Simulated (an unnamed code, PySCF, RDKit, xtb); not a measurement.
**CHO: from the formula to a structure**

Only the formula CHO is given (odd number of electrons). Aim: find the structure of lowest free energy at 298.15 K, then its properties.

Plan: many cheap relaxations first (GFN2-xTB), then density-functional screening, relaxation at PBE0-D4/def2-TZVP, vibrations and a final energy. The numbers are computed, not measured.

## Step 1: Candidates

A program enumerates the bonding patterns with one Lewis structure each (two rings at most, one unusual centre or charged pair), with their diastereomers. O–O, O–halogen and N–halogen bonds and N–N–N chains are not drawn. That gives 1 candidate.

```csv
label,SMILES,spin
c378,[CH]=O,doublet
```

Candidates are built by distance geometry, with a force field where one applies, in up to four conformers (letters a to d). 2 starts with atoms placed at random are added, to find patterns that the rules miss.

## Step 2: Cheap relaxation of all starts

All 3 starts are relaxed the same way. One of them, c196 (atoms placed at random), in full:

Input file start.xyz:

```xyz
3
c196
C     -0.086340    -1.104320     0.533690
O     -1.432430    -0.575960    -0.055480
H      0.878000    -1.490360    -0.235140
```

Started as:

```
$ xtb start.xyz --gfn 2 --opt --uhf 1
```

Standard output, cut to the lines that bear on the results:

```text
* xtb version 6.7.1
[...]
          :  # basis functions                   9          :
[...]
          :  # electrons                        11          :
[...]
          :  Hamiltonian                  GFN2-xTB          :
[...]
          :  net charge                          0          :
          :  unpaired electrons                  1          :
[...]
   *** convergence criteria satisfied after 13 iterations ***
[...]
   *** GEOMETRY OPTIMIZATION CONVERGED AFTER 9 ITERATIONS ***
[...]
   *** convergence criteria satisfied after 3 iterations ***
[...]
         ::                     SUMMARY                     ::
         :::::::::::::::::::::::::::::::::::::::::::::::::::::
         :: total energy              -6.595155136248 Eh    ::
         :: gradient norm              0.000078474311 Eh/a0 ::
         :: HOMO-LUMO gap              1.375382179040 eV    ::
         ::.................................................::
         :: SCC energy                -6.656874353681 Eh    ::
         :: -> isotropic ES            0.008868785820 Eh    ::
         :: -> anisotropic ES          0.000392282713 Eh    ::
         :: -> anisotropic XC          0.003010988384 Eh    ::
         :: -> dispersion             -0.000443108845 Eh    ::
         :: repulsion energy           0.061719217433 Eh    ::
         :: add. restraining           0.000000000000 Eh    ::
         :: total charge               0.000000000000 e     ::
         :::::::::::::::::::::::::::::::::::::::::::::::::::::
[...]
         6        1.0000           -0.3328719              -9.0579 (HOMO)
         7                         -0.2823275              -7.6825 (LUMO)
[...]
     #   Z          covCN         q      C6AA      α(0)
     1   6 C        1.779     0.105    28.612     8.647
     2   8 O        0.856    -0.185    17.819     5.660
     3   1 H        0.923     0.079     1.985     2.203
[...]
     #   Z sym  total        # sym  WBO       # sym  WBO       # sym  WBO
 ---------------------------------------------------------------------------
     1   6 C    3.238 --     2 O    2.294     3 H    0.944
     2   8 O    2.335 --     1 C    2.294
     3   1 H    0.986 --     1 C    0.944
 ---------------------------------------------------------------------------
[...]
molecular dipole:
                 x           y           z       tot (Debye)
 q only:        0.489      -0.193       0.057
   full:        0.596      -0.237      -0.141       1.669
molecular quadrupole (traceless):
[...]
          | TOTAL ENERGY               -6.595155136248 Eh   |
          | GRADIENT NORM               0.000078474311 Eh/α |
          | HOMO-LUMO GAP               1.375382179040 eV   |
           -------------------------------------------------
[...]
```

## Step 3: Distinct minima at GFN2-xTB

3 of the 3 relaxations converged; 2 ended on a minimum already found. 1 distinct structure remains:

```csv
label,start,SMILES after,spin,energy (kcal/mol)
c196,random and drawn,[CH]=O,doublet,0.0
```

GFN2-xTB has no spin polarisation, so it can't rank spin states and is rough for open shells.

## Step 4: Screening with a density functional

A choice of the minima (the low ones first, few conformers of a pattern, up to a cap) and the lowest that fell apart get a single point at r2SCAN-D4/def2-SVP on the tight-binding geometry, and one at HF/STO-3G for comparison. The first, c196:

Input file input.yaml:

```yaml
crystal:
  periodic: [false, false, false]
  atoms:
    - {symbol: C, position_ang: [-0.158628, -1.076503, 0.413907]}
    - {symbol: O, position_ang: [-1.187022, -0.672617, -0.000526]}
    - {symbol: H, position_ang: [0.704880, -1.421520, -0.170311]}
basis:
  gaussian: {orbitals: def2-SVP}
magnetization: {spin_polarized: true, initial_magnetization: 1}
hamiltonian: {xc: {name: r2SCAN}, dispersion: d4}
scf: {lower_state_search: "off"}
```

Started as:

```
$ dft run input.yaml --threads 1 --pin off --max-ram 2610MiB --events-out events.jsonl --progress --plain --runs-dir runs
```

Standard output, cut to the lines that bear on the results:

```text
Warning: RAYON_NUM_THREADS=1 ignored (pool sized by the plan → 1); use --threads N
Functional definition: r2SCAN
  name "r2SCAN"
[...]
359 factors; their error is unknown
[...]
mean field -3094.00739533 eV, -113.7026745849 hartree, gradient 4.9e-6 eV, S^2 0.753206; 0 other end points of the search recorded, 0 dependent functions left out
reference -3094.00740042 eV, -113.7026747718 hartree; 8, 7 occupied and 25, 26 virtual orbitals, 359 factors
Total energy: -3094.01113043 eV, -113.7028118471 hartree
Checks for a lower state left out: stability, starts, cluster_reference, orbital_swaps, neighbouring_geometries, increment
```

It took 1.6 s on 1 thread of Intel Xeon at 2.50GHz (Skylake/Cascade Lake), shared host.

Relative energies in kcal/mol, each column from its lowest structure that stays in one piece:

| label | SMILES | spin | GFN2-xTB | HF/STO-3G | r2SCAN-D4/def2-SVP |
| --- | --- | --- | --- | --- | --- |
| c196 | [CH]=O | doublet | 0.0 | 0.0 | 0.0 |

## Step 5: Third filter: density-functional geometries

1 candidate is relaxed at PBE0-D4/def2-TZVP (chosen among the lowest in one piece). The first, c196:

Input file input.yaml:

```yaml
crystal:
  periodic: [false, false, false]
  atoms:
    - symbol: C
      position_ang: [-0.158628, -1.076503, 0.413907]
    - symbol: O
      position_ang: [-1.187022, -0.672617, -0.000526]
    - symbol: H
      position_ang: [0.704880, -1.421520, -0.170311]
basis:
  gaussian: {orbitals: def2-TZVP}
magnetization: {spin_polarized: true, initial_magnetization: 1}
hamiltonian: {xc: pbe0, dispersion: d4}
relax: {f_tol: 0.003}
```

Started as:

```
$ dft run input.yaml --threads 1 --pin off --max-ram 2610MiB --events-out events.jsonl --progress --plain --runs-dir runs
```

Standard output, cut to the lines that bear on the results:

```text
Warning: RAYON_NUM_THREADS=1 ignored (pool sized by the plan → 1); use --threads N
[...]
Functional definition: PBE0
  name "PBE0"
[...]
375 factors; their error is unknown
[...]
mean field -3095.86303066 eV, -113.7708679254 hartree, gradient 4.0e-5 eV, S^2 0.753818; 0 other end points of the search recorded, 0 dependent functions left out
[...]
reference -3095.86305021 eV, -113.7708686439 hartree; 8, 7 occupied and 60, 61 virtual orbitals, 375 factors
relax step   1: F+E_penalty+E_count = -3095.87634799 eV  Δ(F+E_penalty+E_count) = +0.000e0 eV  max|allowed force component| = 1.375e0 eV/Å  Δτ_max = 0.0000 Å  (30 SCF iters, accepted)
[...]
relax step   5: F+E_penalty+E_count = -3095.89461244 eV  Δ(F+E_penalty+E_count) = -1.517e-5 eV  max|allowed force component| = 4.308e-3 eV/Å  Δτ_max = 0.0007 Å  (36 SCF iters, accepted)
[...]
relax step   6: F+E_penalty+E_count = -3095.89461262 eV  Δ(F+E_penalty+E_count) = -1.758e-7 eV  max|allowed force component| = 5.307e-4 eV/Å  Δτ_max = 0.0000 Å  (21 SCF iters, accepted)
375 factors; their error is unknown
[...]
mean field -3095.88128803 eV, -113.7715388715 hartree, gradient 2.3e-5 eV, S^2 0.753974; 1 other end points of the search recorded, 0 dependent functions left out
[...]
reference -3095.88130770 eV, -113.7715395941 hartree; 8, 7 occupied and 60, 61 virtual orbitals, 375 factors
Total energy: -3095.89463228 eV, -113.7720292636 hartree
Atom 0 at    -0.168988    -1.072291     0.432445 Å, force     0.000408    -0.000159     0.000372 eV/Å
Atom 1 at    -1.177201    -0.676538    -0.006701 Å, force    -0.000531     0.000208    -0.000257 eV/Å
Atom 2 at     0.705419    -1.421811    -0.182674 Å, force     0.000123    -0.000049    -0.000115 eV/Å
Dipole moment:     0.304671    -0.120955    -0.083000 e Å
```

It took 17 s on 1 thread of Intel Xeon at 2.50GHz (Skylake/Cascade Lake), shared host.

Energy change by step (eV): 0.0000, -0.0148, -0.0181, -0.0182, -0.0183, -0.0183.

After the run. Bond lengths: C1–O2 1.169 Å, C1–H3 1.125 Å. Angles: O2–C1–H3 124.8°.

## Step 6: The relaxed candidates

```
label     spin  r2SCAN-D4/def2-SVP (kcal/mol)  PBE0-D4/def2-TZVP, relaxed (kcal/mol)  time
 c196  doublet                            0.0                                    0.0  17 s
```

## Step 7: Harmonic analysis of the finalists

The lowest few in one piece go on as finalists. Harmonic vibrations at PBE0-D4/def2-TZVP test each finalist and give the zero-point energy and the thermal terms. The first, c196:

Input file input.yaml:

```yaml
crystal:
  periodic: [false, false, false]
  atoms:
    - {symbol: C, position_ang: [-0.168988, -1.072291, 0.432445]}
    - {symbol: O, position_ang: [-1.177201, -0.676538, -0.006701]}
    - {symbol: H, position_ang: [0.705419, -1.421811, -0.182674]}
basis:
  gaussian: {orbitals: def2-TZVP}
hamiltonian: {xc: pbe0, dispersion: d4}
scf: {lower_state_search: off}
magnetization: {spin_polarized: true, initial_magnetization: 1}
phonons: {}
```

Started as:

```
$ dft run input.yaml --threads 1 --pin off --max-ram 2610MiB --events-out events.jsonl --progress --plain --runs-dir runs
```

Standard output, cut to the lines that bear on the results:

```text
Warning: RAYON_NUM_THREADS=1 ignored (pool sized by the plan → 1); use --threads N
[... 2 set-up lines as earlier in the session ...]
[...]
375 factors; their error is unknown
[...]
mean field -3095.88128811 eV, -113.7715388744 hartree, gradient 5.9e-6 eV, S^2 0.753974; 0 other end points of the search recorded, 0 dependent functions left out
[...]
reference -3095.88130777 eV, -113.7715395968 hartree; 8, 7 occupied and 60, 61 virtual orbitals, 375 factors
[...]
375 factors; their error is unknown
mean field -3095.88099094 eV, -113.7715279534 hartree, gradient 1.8e-6 eV, S^2 0.753971; 0 other end points of the search recorded, 0 dependent functions left out
[...]
reference -3095.88101058 eV, -113.7715286755 hartree; 8, 7 occupied and 60, 61 virtual orbitals, 375 factors
[...]
375 factors; their error is unknown
[...]
reference -3095.88129351 eV, -113.7715390726 hartree; 8, 7 occupied and 60, 61 virtual orbitals, 375 factors
[...]
375 factors; their error is unknown
mean field -3095.88127381 eV, -113.7715383487 hartree, gradient 1.5e-6 eV, S^2 0.753982; 0 other end points of the search recorded, 0 dependent functions left out
[...]
reference -3095.88129347 eV, -113.7715390712 hartree; 8, 7 occupied and 60, 61 virtual orbitals, 375 factors
Total energy: -3095.89463236 eV, -113.7720292663 hartree
Atom 0 at    -0.168988    -1.072291     0.432445 Å, force     0.000330    -0.000128     0.000329 eV/Å
Atom 1 at    -1.177201    -0.676538    -0.006701 Å, force    -0.000446     0.000175    -0.000219 eV/Å
Atom 2 at     0.705419    -1.421811    -0.182674 Å, force     0.000117    -0.000047    -0.000110 eV/Å
Dipole moment:     0.304673    -0.120955    -0.083000 e Å
Vibrations: 1109.59 1970.54 2680.80 cm⁻¹, zero-point energy 0.357133 eV
Checks for a lower state left out: stability, starts, cluster_reference, orbital_swaps, neighbouring_geometries, increment
```

It took 22 s on 1 thread of Intel Xeon at 2.50GHz (Skylake/Cascade Lake), shared host.

## Step 8: Thermal terms of the finalists

At 298.15 K and 1 atm, ideal gas, rigid rotor and harmonic oscillator:

| label | SMILES | spin | point group | lowest mode (cm⁻¹) | zero-point (kcal/mol) | G − E (kcal/mol) |
| --- | --- | --- | --- | --- | --- | --- |
| c196 | [CH]=O | doublet | Cs | 1110 | 8.2 | -5.3 |

## Step 9: Energies at the top level

Single points at CCSD(T)/def2-TZVPP on the refined geometries decide the order.

c196, CCSD(T)/def2-TZVPP:

Changes to input.yaml since step 7:

```diff
@@ -7,6 +7,5 @@
 basis:
-  gaussian: {orbitals: def2-TZVP}
-hamiltonian: {xc: pbe0, dispersion: d4}
-scf: {lower_state_search: off}
+  gaussian: {orbitals: def2-TZVPP}
 magnetization: {spin_polarized: true, initial_magnetization: 1}
-phonons: {}
+correlation: {method: ccsd_t, frozen_orbitals: {H: 0, O: 1, C: 1}}
+scf: {omitted_lower_state_checks: [cluster_reference]}
```

Started as:

```
$ dft run input.yaml --threads 1 --pin off --max-ram 2610MiB --events-out events.jsonl --progress --plain --runs-dir runs
```

Standard output, cut to the lines that bear on the results:

```text
Warning: RAYON_NUM_THREADS=1 ignored (pool sized by the plan → 1); use --threads N
Functional definition: HF
  name "HF"
[...]
478 factors; integrals over basis functions are off by at most 1.4e-3 eV
[...]
mean field -3083.01218914 eV, -113.2986082101 hartree, gradient 2.0e-6 eV, S^2 0.765223; 0 other end points of the search recorded, 0 dependent functions left out
2 core orbitals not correlated: weight in the atoms' cores, before any rotation towards them, 1.000 or more for the frozen orbitals, at most 0.000 for the correlated occupied ones
reference -3083.01218914 eV, -113.2986082101 hartree; 6, 5 occupied and 68, 69 virtual orbitals, 478 factors
second order -9.93288868 eV of doubles, -0.00000000 eV of singles
cycle   1  -9.72289965 eV  change    2.1e-1 eV  update   9.3e-2
[...]
cycle  12  -10.13688887 eV  change    2.2e-6 eV  update   2.9e-6
perturbative correction -0.45198761 eV, -0.0166102382 hartree
Total energy: -3093.60106562 eV, -113.6877422433 hartree
Checks for a lower state left out: cluster_reference
```

Wall time 7.5 s (1 thread of Intel Xeon at 2.50GHz (Skylake/Cascade Lake), shared host).

## Step 10: Putting it together

Energies in kcal/mol from c196; G adds the thermal terms to the CCSD(T)/def2-TZVPP energy. The columns left of the relaxed level are at the tight-binding geometries.

| label | SMILES | spin | GFN2-xTB | HF/STO-3G | r2SCAN-D4/def2-SVP | PBE0-D4/def2-TZVP | HF/def2-TZVPP | MP2/def2-TZVPP | CCSD(T)/def2-TZVPP | G | share at equilibrium | T1 |
| --- | --- | --- | --- | --- | --- | --- | --- | --- | --- | --- | --- | --- |
| c196 | [CH]=O | doublet | 0.0 | 0.0 | 0.0 | 0.0 | 0.0 | 0.0 | 0.0 | 0.0 | 100.0 % | 0.022 |

Lowest found: c196, `[CH]=O`, a doublet of point group Cs. Bond lengths: C1–O2 1.169 Å, C1–H3 1.125 Å. Angles: O2–C1–H3 124.8°.

```xyz
3

C    -0.1690   -1.0723    0.4324
O    -1.1772   -0.6765   -0.0067
H     0.7054   -1.4218   -0.1827
```

## Step 11: Density, orbitals and dipole (PBE0/def2-TZVPD)

Input file input.yaml:

```yaml
crystal:
  periodic: [false, false, false]
  atoms:
    - {symbol: C, position_ang: [-0.168988, -1.072291, 0.432445]}
    - {symbol: O, position_ang: [-1.177201, -0.676538, -0.006701]}
    - {symbol: H, position_ang: [0.705419, -1.421811, -0.182674]}
basis:
  gaussian:
    orbitals: def2-TZVPD
hamiltonian:
  xc: pbe0
magnetization:
  spin_polarized: true
  initial_magnetization: 1
output:
  forces: true
  orbitals: {seedname: orbitals}
```

Started as:

```
$ dft run input.yaml --threads 1 --pin off --max-ram 2610MiB --events-out events.jsonl --progress --plain --runs-dir runs
```

Standard output, cut to the lines that bear on the results:

```text
Warning: RAYON_NUM_THREADS=1 ignored (pool sized by the plan → 1); use --threads N
[... 2 set-up lines as earlier in the session ...]
[...]
409 factors; their error is unknown
[...]
mean field -3095.90014473 eV, -113.7722318423 hartree, gradient 8.9e-5 eV, S^2 0.754117; 0 other end points of the search recorded, 0 dependent functions left out
[...]
reference -3095.90017310 eV, -113.7722328849 hartree; 8, 7 occupied and 78, 79 virtual orbitals, 409 factors
Total energy: -3095.90017310 eV, -113.7722328849 hartree
Atom 0 at    -0.168988    -1.072291     0.432445 Å, force     0.020142    -0.008044    -0.013034 eV/Å
Atom 1 at    -1.177201    -0.676538    -0.006701 Å, force    -0.009303     0.003679     0.000340 eV/Å
Atom 2 at     0.705419    -1.421811    -0.182674 Å, force    -0.010839     0.004364     0.012694 eV/Å
Dipole moment:     0.307947    -0.122244    -0.082090 e Å
```

Run time: 3.6 s. Hardware: 1 thread of Intel Xeon at 2.50GHz (Skylake/Cascade Lake), shared host.

## Step 12: Frequencies after a tight-binding relaxation (GFN2-xTB)

Input file start.xyz:

```xyz
3
c196
C     -0.168988    -1.072291     0.432445
O     -1.177201    -0.676538    -0.006701
H      0.705419    -1.421811    -0.182674
```

Started as:

```
$ xtb start.xyz --gfn 2 --ohess tight --uhf 1
```

Standard output, cut to the lines that bear on the results:

```text
* xtb version 6.7.1
[...]
          :  # basis functions                   9          :
[...]
          :  # electrons                        11          :
[...]
          :  Hamiltonian                  GFN2-xTB          :
[...]
          :  net charge                          0          :
          :  unpaired electrons                  1          :
[...]
   *** convergence criteria satisfied after 9 iterations ***
[...]
   *** GEOMETRY OPTIMIZATION CONVERGED AFTER 6 ITERATIONS ***
[...]
   *** convergence criteria satisfied after 3 iterations ***
[...]
         ::                     SUMMARY                     ::
         :::::::::::::::::::::::::::::::::::::::::::::::::::::
         :: total energy              -6.595155139602 Eh    ::
         :: gradient norm              0.000037679510 Eh/a0 ::
         :: HOMO-LUMO gap              1.375525128401 eV    ::
         ::.................................................::
         :: SCC energy                -6.656849446123 Eh    ::
         :: -> isotropic ES            0.008869120251 Eh    ::
         :: -> anisotropic ES          0.000392240980 Eh    ::
         :: -> anisotropic XC          0.003011689649 Eh    ::
         :: -> dispersion             -0.000443107281 Eh    ::
         :: repulsion energy           0.061694306521 Eh    ::
         :: add. restraining           0.000000000000 Eh    ::
         :: total charge              -0.000000000000 e     ::
         :::::::::::::::::::::::::::::::::::::::::::::::::::::
[...]
         6        1.0000           -0.3328933              -9.0585 (HOMO)
         7                         -0.2823437              -7.6830 (LUMO)
[...]
     #   Z          covCN         q      C6AA      α(0)
     1   6 C        1.779     0.105    28.612     8.647
     2   8 O        0.856    -0.185    17.819     5.660
     3   1 H        0.923     0.079     1.984     2.203
[...]
molecular dipole:
                 x           y           z       tot (Debye)
 q only:        0.489      -0.193       0.057
   full:        0.596      -0.237      -0.141       1.669
molecular quadrupole (traceless):
[...]
          | TOTAL ENERGY               -6.595155139602 Eh   |
          | TOTAL ENTHALPY             -6.578253567520 Eh   |
          | TOTAL FREE ENERGY          -6.603012748637 Eh   |
          | GRADIENT NORM               0.000037700789 Eh/α |
[...]
```

## Step 13: Electronic excitations (TD-PBE0/def2-SVPD)

Input file job.py:

```python
from pyscf import gto, dft, tdscf

molecule = gto.M(
    atom='''
C       -0.168988      -1.072291       0.432445
O       -1.177201      -0.676538      -0.006701
H        0.705419      -1.421811      -0.182674
''',
    basis='def2-svpd',
    max_memory=1860,
    spin=1,
    verbose=3,
    charge=0,
)

calc0 = dft.UKS(molecule, xc='pbe0')
calc0 = calc0.density_fit(auxbasis='def2-universal-jkfit')
calc0.max_cycle = 100
calc0.grids.level = 2
calc0.kernel()
if not calc0.converged:
    calc0 = calc0.newton().run(calc0.mo_coeff, calc0.mo_occ)

etot = calc0.e_tot
print('E = %.10f Eh' % etot)

td = tdscf.TDA(calc0)
td.nstates = 5
td.kernel()
td.analyze()
roots = td.e * 27.211386
osc = td.oscillator_strength()
print('state   eV      nm      f')
for i, (w, f) in enumerate(zip(roots, osc), 1):
    print('%3d %9.4f %8.1f %9.5f' % (i, w, 1239.842 / w, f))
```

Started as:

```
$ OMP_NUM_THREADS=1 python job.py
```

Standard output:

```text
WARN: HOMO -0.165354016418832 >= LUMO -0.165354016418832

converged SCF energy = -113.64560224921  <S^2> = 0.75379159  2S+1 = 2.003788
E = -113.6456022492 Eh
Excitation energies (eV)
[2.27186275 5.90521251 6.47582046 6.9247911  7.15436145]

** Excitation energies and oscillator strengths **
state   eV      nm      f
  1    2.2719    545.7   0.00186
  2    5.9052    210.0   0.05142
  3    6.4758    191.5   0.02667
  4    6.9248    179.0   0.00397
  5    7.1544    173.3   0.00743
```

The roots found:

```
excited state  energy (eV)  strength
            1        2.272    0.0019
            2        5.905    0.0514
            3        6.476    0.0267
            4        6.925    0.0040
            5        7.154    0.0074
```

[end of part 1 of 2]
